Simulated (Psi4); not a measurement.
# B2PLYP/def2-TZVPP (density fitting for correlation) run of KF (SMILES [F][K])

Aim: the energy change on altering one bond length of KF at B2PLYP/def2-TZVPP (density fitting for correlation), from 2 runs. 

Program for the calculation: Psi4 1.11.

1 further run of the same task is left out (set aside as unsound or not needed).

**Experimental background.**

Gaseous potassium fluoride: measured values for comparison with calculation

These values describe the free diatomic molecule KF, not the rock-salt solid, and all come from reference works.

The equilibrium bond length is 217.2 pm [3]. As an Re value, it can be set directly against the minimum of a computed potential curve.

The electric dipole moment is given as 28.68 × 10⁻³⁰ C m [3] and as 8.60 D [4]. The two are the same to the precision quoted, and they test how well a calculation describes charge transfer and polarisation of the ions.

The stretching frequency is 426.0 cm⁻¹ [3]. The source calls it a fundamental, but it is probably the harmonic constant ωe, which is the value to set against a harmonic calculation. The fundamental of this molecule lies lower than ωe by roughly 5 cm⁻¹.

For dissociation into neutral gaseous atoms, the bond energy at 298 K is 118.1 kcal/mol [1], a figure also given simply as the K–F bond energy [2]. A De of 490 kJ/mol, again to neutral atoms, lies about 4 kJ/mol lower after conversion [3]. A computed energy for separation into K⁺ and F⁻ is a different quantity.

The enthalpy of formation of the gas from the elements at 298.15 K is −77.2 kcal/mol [5]. This is an old compiled value, better suited to a consistency check than to a fine test of a thermochemical method.

Sources

[1] a printed reference work, on bond dissociation energies of gaseous molecules
[2] a printed reference work, on lone pairs, electronegativity and diatomic bond energies
[3] a printed reference work, on ionic bonding in gas-phase alkali halide molecules
[4] a printed reference work, on bond lengths and dipole moments of small molecules
[5] a printed reference work, on thermodynamic tables of gaseous halides and elements

This is context; the session makes no direct comparison.

## (1) The system as given

KF has 2 atoms, charge 0, and is taken as a singlet. SMILES: `[F][K]`. The shape is that of a PBE0-D4/def2-TZVP optimisation.

Bond lengths: F1–K2 2.188 Å.

## (2) A single-point energy at B2PLYP/def2-TZVPP (density fitting for correlation)

fk.xyz

```xyz
2
FK
F      0.946100    -0.362400     0.470400
K     -0.916600     0.302200    -0.466300
```

run.py

```python
import numpy as np
from ase.calculators.psi4 import Psi4
from ase.io import read

a = read('fk.xyz')
calc = Psi4(atoms=a, method='b2plyp', basis='def2-TZVPP', memory='1600MB', num_threads=1, charge=0, multiplicity=1, label='fk')
calc.psi4.set_options({'puream': True, 'e_convergence': 1e-09, 'd_convergence': 1e-08, 'scf_type': 'pk', 'dft_radial_points': 99, 'dft_spherical_points': 590, 'num_frozen_docc': 6})
a.calc = calc

print(f'energy: {a.get_potential_energy():.6f} eV')
```

Command:

```
$ python run.py
```

fk.dat:

```text
[...]
  Running in c1 symmetry.
[...]
  Nuclear repulsion =   41.351007926764666
[...]
  Multiplicity = 1
[...]
  Nalpha       = 14
  Nbeta        = 14
[...]
    Number of basis functions: 64
[...]
   @RKS iter   1:  -699.37867180187664   -4.78884e-01   9.75985e-03 DIIS/ADIIS
[...]
   @RKS iter  11:  -699.51886674537866   -1.13687e-12   1.24476e-09 DIIS
[...]
    Orbital Energies [Eh]
    ---------------------
    Doubly Occupied:
       1A   -131.335142     2A    -25.119474     3A    -13.715479
       4A    -10.927778     5A    -10.927778     6A    -10.926978
       7A     -1.509176     8A     -1.092395     9A     -0.812937
      10A     -0.812937    11A     -0.799665    12A     -0.300417
      13A     -0.297726    14A     -0.297726
[...]
  @RKS Final Energy:  -699.51886674537866
   => Energetics <=
    Nuclear Repulsion Energy =             41.3510079267646660
    One-Electron Energy =               -1049.0007072230348513
    Two-Electron Energy =                 329.1363055495242520
    DFT Exchange-Correlation Energy =     -21.0054729986326798
    Empirical Dispersion Energy =           0.0000000000000000
    VV10 Nonlocal Energy =                  0.0000000000000000
    Total Energy =                       -699.5188667453786593
[...]
 Multipole Moments:
 ------------------------------------------------------------------------------------
     Multipole            Electronic (a.u.)      Nuclear  (a.u.)        Total (a.u.)
 ------------------------------------------------------------------------------------
 L = 1.  Multiply by 2.5417464519 to convert [e a0] to [Debye]
 Dipole X            :         -2.3082678           -0.6252862           -2.9335540
 Dipole Y            :          0.8235759            0.2230983            1.0466742
 Dipole Z            :         -1.1607636           -0.3144390           -1.4752027
 Magnitude           :                                                    3.4463733
[...]
```

Standard output:

```text
energy: -19038.635497 eV
```

It took 2.8 s on 1 thread of Intel Xeon 6975P-C (Granite Rapids), shared host; peak memory 0.47 GiB.

## (3) The distorted shape at the same level

fk.py

```python
import psi4

psi4.set_memory(1600000000)
psi4.set_num_threads(1)
psi4.set_output_file('run.log', False)

molecule = psi4.geometry("""
0 1
F
K 1 3.939
units angstrom
symmetry c1
""")

psi4.set_options({
    'reference': 'rks',
    'puream': True,
    'e_convergence': 1e-09,
    'd_convergence': 1e-08,
    'scf_type': 'pk',
    'dft_radial_points': 99,
    'dft_spherical_points': 590,
    'num_frozen_docc': 6,
})

e = psi4.energy("b2plyp/def2-TZVPP", molecule=molecule)
print(f'b2plyp/def2-TZVPP energy: {e:.10f} Eh')
```

Command:

```
$ python fk.py
```

run.log:

```text
[...]
  Running in c1 symmetry.
[...]
  Nuclear repulsion =   22.972658802886517
[...]
  Multiplicity = 1
[...]
  Nalpha       = 14
  Nbeta        = 14
[...]
    Number of basis functions: 64
[...]
   @RKS iter   1:  -699.29109381732724   -4.64826e-01   9.75913e-03 DIIS/ADIIS
[...]
   @RKS iter  12:  -699.43328398252333   -9.09495e-12   2.99943e-09 DIIS
[...]
    Orbital Energies [Eh]
    ---------------------
    Doubly Occupied:
       1A   -131.442693     2A    -25.025011     3A    -13.823756
       4A    -11.035897     5A    -11.035897     6A    -11.035670
       7A     -1.613765     8A     -0.982975     9A     -0.914332
      10A     -0.914332    11A     -0.910744    12A     -0.198001
      13A     -0.198001    14A     -0.195220
[...]
  @RKS Final Energy:  -699.43328398252333
   => Energetics <=
    Nuclear Repulsion Energy =             22.9726588028865173
    One-Electron Energy =               -1011.1881894873374677
    Two-Electron Energy =                 309.7632878613192702
    DFT Exchange-Correlation Energy =     -20.9810411593916051
    Empirical Dispersion Energy =           0.0000000000000000
    VV10 Nonlocal Energy =                  0.0000000000000000
    Total Energy =                       -699.4332839825232213
[...]
 Multipole Moments:
 ------------------------------------------------------------------------------------
     Multipole            Electronic (a.u.)      Nuclear  (a.u.)        Total (a.u.)
 ------------------------------------------------------------------------------------
 L = 1.  Multiply by 2.5417464519 to convert [e a0] to [Debye]
 Dipole X            :          0.0000000            0.0000000            0.0000000
 Dipole Y            :          0.0000000            0.0000000            0.0000000
 Dipole Z            :          5.5186493            1.3222754            6.8409247
 Magnitude           :                                                    6.8409247
[...]
```

The script printed:

```text
b2plyp/def2-TZVPP energy: -699.5716012675 Eh
```

Run time: 2.6 s. Hardware: 1 thread of Intel Xeon 6975P-C (Granite Rapids), shared host; peak memory 0.41 GiB.

## (4) What came out

Level: B2PLYP/def2-TZVPP (density fitting for correlation), 6 core orbitals frozen.

```
                                                         quantity          value
                                        first shape: total energy  -699.65696 Eh
                   first shape: HOMO energy (SCF part's orbitals)       -8.10 eV
                   first shape: LUMO energy (SCF part's orbitals)       -0.70 eV
                 first shape: HOMO–LUMO gap (SCF part's orbitals)        7.41 eV
                                    distorted shape: total energy  -699.57160 Eh
               distorted shape: HOMO energy (SCF part's orbitals)       -5.31 eV
               distorted shape: LUMO energy (SCF part's orbitals)       -1.86 eV
             distorted shape: HOMO–LUMO gap (SCF part's orbitals)        3.45 eV
energy change with the F1–K2 bond stretched from 2.188 to 3.939 Å       2.323 eV
```

With the F1–K2 bond stretched from 2.188 to 3.939 Å the energy rises by 2.32 eV (54 kcal/mol). The first shape isn't relaxed at this level, so the change isn't measured from a minimum.
